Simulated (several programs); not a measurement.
# Many methods on one cell: CdTe (zincblende)

Measured values to be reproduced:
- band gap: 1.6 eV (fundamental gap, direct; 4 K; a printed reference work on band structure parameters of tetrahedral semiconductors)
- volume: 34.04 Å³ an atom (from the lattice constants; cubic lattice parameter; 300 K; a printed reference work on lattice parameters and strain in semiconductor alloys)

Zincblende CdTe, relaxed with r2SCAN in the unnamed code, was computed with several methods. It is cubic, F-43m (No. 216); conventional cell a = 6.560 Å, 35.29 Å³ an atom. Cd is surrounded by 4 Te at 2.84 Å; Te is surrounded by 4 Cd at 2.84 Å. The values are computed, spin-unpolarised.

```
Cd Te
1.0
     0.00000    3.27996    3.27996
     3.27996    0.00000    3.27996
     3.27996    3.27996    0.00000
Cd Te
1 1
Direct
  0.00000 0.00000 0.00000
  0.25000 0.25000 0.25000
```

Gaps and times are for a single point on this cell; volume and bulk modulus come from each method's own relaxation or energy curve at fixed shape. Times are rough, from shared hosts (Arm Neoverse N1; Arm Neoverse V2; Intel Xeon Platinum 8488C). Each method has its own mesh and cell size. A dagger marks a closed or tiny gap in a crystal that DFT finds insulating: a failure of the method or a wrong SCF state. PM6 (MOPAC), PM7 (MOPAC), GFN1-xTB (tblite), GFN2-xTB (tblite) treat a cluster of cells at its zone centre, which samples few k points: where these miss a band edge, the gap comes out too large for that reason alone. Gaps from k meshes are read at a limited set of points (mesh, symmetry points, PBE's band edges), so each method's own least gap may be somewhat smaller. Force fields have no electrons; where one was fitted to this phase, its volume and modulus reflect the fit. xTB and the PM methods were fitted mostly to molecules, and can miss a solid's gap by electronvolts. Minimal bases can be far off for gaps. Times of the plane-wave ladder aren't listed, since it ran on unlike processors and cards. GLLB-SC's gap includes the derivative discontinuity. G0W0 is at finite bands, cutoff and mesh. d marks a direct gap, i an indirect one (no mark: not told apart), a dash a value that wasn't computed or didn't pass its checks.

```
                               method              kind  gap (eV)  own volume (Å³/atom)  bulk modulus (GPa)  atoms computed  processor time
                               PBEsol         semilocal         –                 34.17                   –               2               –
             CdTeZnSeHgS0.sw (LAMMPS)       force field         –                 33.98                  43               2               –
              CdTe.bop.table (LAMMPS)       force field         –                 39.81                  37               2               –
            CdTeSe.bop.table (LAMMPS)       force field         –                 34.09                  37               2               –
 light PBE (260 eV and a coarse mesh)  light plane-wave    0.63 d                     –                   –               2           2.1 s
                          PM6 (MOPAC)    semi-empirical      8.05                     –                   –         cluster               –
                                  LDA         semilocal    0.40 d                 32.93                   –               2               –
                          PM7 (MOPAC)    semi-empirical      5.53                 32.12                 148         cluster               –
                    GFN1-xTB (tblite)     tight binding     0.00†                     –                   –         cluster               –
                                  PBE         semilocal    0.66 d                 36.28                  35               2               –
                    GFN2-xTB (tblite)     tight binding      2.27                 37.48                  31         cluster               –
               PBE/single zeta (GPAW)       small basis    0.72 d                     –                   –               2               –
                       PBE/SZV (CP2K)       small basis    1.01 d                 37.95                  36               2               –
   G0W0@PBE (260 eV screening cutoff)         many-body      1.20                     –                   –               2               –
G0W0@r2SCAN (180 eV screening cutoff)         many-body      1.56                     –                   –               2               –
                               r2SCAN         semilocal    1.16 d                 35.29                  40               2               –
                       GLLB-SC (GPAW)   model potential      1.34                     –                   –               2               –
                              PBE+SOC         semilocal    0.39 d                     –                   –               2               –
 G0W0@HSE06 (180 eV screening cutoff)         many-body      1.76                     –                   –               2               –
  G0W0@PBE0 (180 eV screening cutoff)         many-body      1.97                     –                   –               2               –
                      PBE/DZVP (CP2K)       small basis    0.73 d                 36.84                  35               2               –
                              LC-ωPBE            hybrid    6.01 d                     –                   –               2               –
                                 PBE0            hybrid    2.16 d                     –                   –               2               –
                                HSE06            hybrid    1.53 d                 35.50                   –               2               –
                              r2SCANh            hybrid    1.66 d                     –                   –               2               –
   G0W0@LDA (140 eV screening cutoff)         many-body      1.10                     –                   –               2               –
                             DDH-PBE0            hybrid    1.31 d                     –                   –               2               –
                            HSE06+SOC            hybrid    1.23 d                     –                   –               2               –
```

Against HSE06 (1.53 eV) and with closed or daggered gaps left aside, the nearest gap at the points sampled is that of G0W0@r2SCAN (180 eV screening cutoff) (+0.03 eV) and the farthest that of PM6 (MOPAC) (+6.52 eV). HSE06 is only a yardstick of convenience, and nearness to it can be luck.

Volumes against r2SCAN's: PBEsol -3.2 %, CdTeZnSeHgS0.sw (LAMMPS) -3.7 %, CdTe.bop.table (LAMMPS) +12.8 %, CdTeSe.bop.table (LAMMPS) -3.4 %, LDA -6.7 %, PM7 (MOPAC) -9.0 %, PBE +2.8 %, GFN2-xTB (tblite) +6.2 %, PBE/SZV (CP2K) +7.5 %, PBE/DZVP (CP2K) +4.4 %, HSE06 +0.6 %.

Comparison with experiment:
- Band gap, measured 1.6 eV: light PBE (260 eV and a coarse mesh) -0.97 eV, PM6 (MOPAC) +6.45 eV, LDA -1.20 eV, PM7 (MOPAC) +3.93 eV, GFN1-xTB (tblite) -1.60 eV, PBE -0.94 eV, GFN2-xTB (tblite) +0.67 eV, PBE/single zeta (GPAW) -0.88 eV, PBE/SZV (CP2K) -0.59 eV, G0W0@PBE (260 eV screening cutoff) -0.40 eV, G0W0@r2SCAN (180 eV screening cutoff) -0.04 eV, r2SCAN -0.44 eV, GLLB-SC (GPAW) -0.26 eV, PBE+SOC -1.21 eV, G0W0@HSE06 (180 eV screening cutoff) +0.16 eV, G0W0@PBE0 (180 eV screening cutoff) +0.37 eV, PBE/DZVP (CP2K) -0.87 eV, LC-ωPBE +4.41 eV, PBE0 +0.56 eV, HSE06 -0.07 eV, r2SCANh +0.06 eV, G0W0@LDA (140 eV screening cutoff) -0.50 eV, DDH-PBE0 -0.29 eV, HSE06+SOC -0.37 eV.
- Volume, measured 34.04 Å³ an atom: PBEsol +0.4 %, CdTeZnSeHgS0.sw (LAMMPS) -0.2 %, CdTe.bop.table (LAMMPS) +16.9 %, CdTeSe.bop.table (LAMMPS) +0.1 %, LDA -3.3 %, PM7 (MOPAC) -5.7 %, PBE +6.6 %, GFN2-xTB (tblite) +10.1 %, PBE/SZV (CP2K) +11.5 %, r2SCAN +3.6 %, PBE/DZVP (CP2K) +8.2 %, HSE06 +4.3 %.
The calculations are for a static lattice; samples hold vibrations, temperature and, in optical gaps, excitons. A measured value is shown where most reports agree with it, and only for the quantities listed.

Only the rows marked +SOC include spin-orbit coupling.
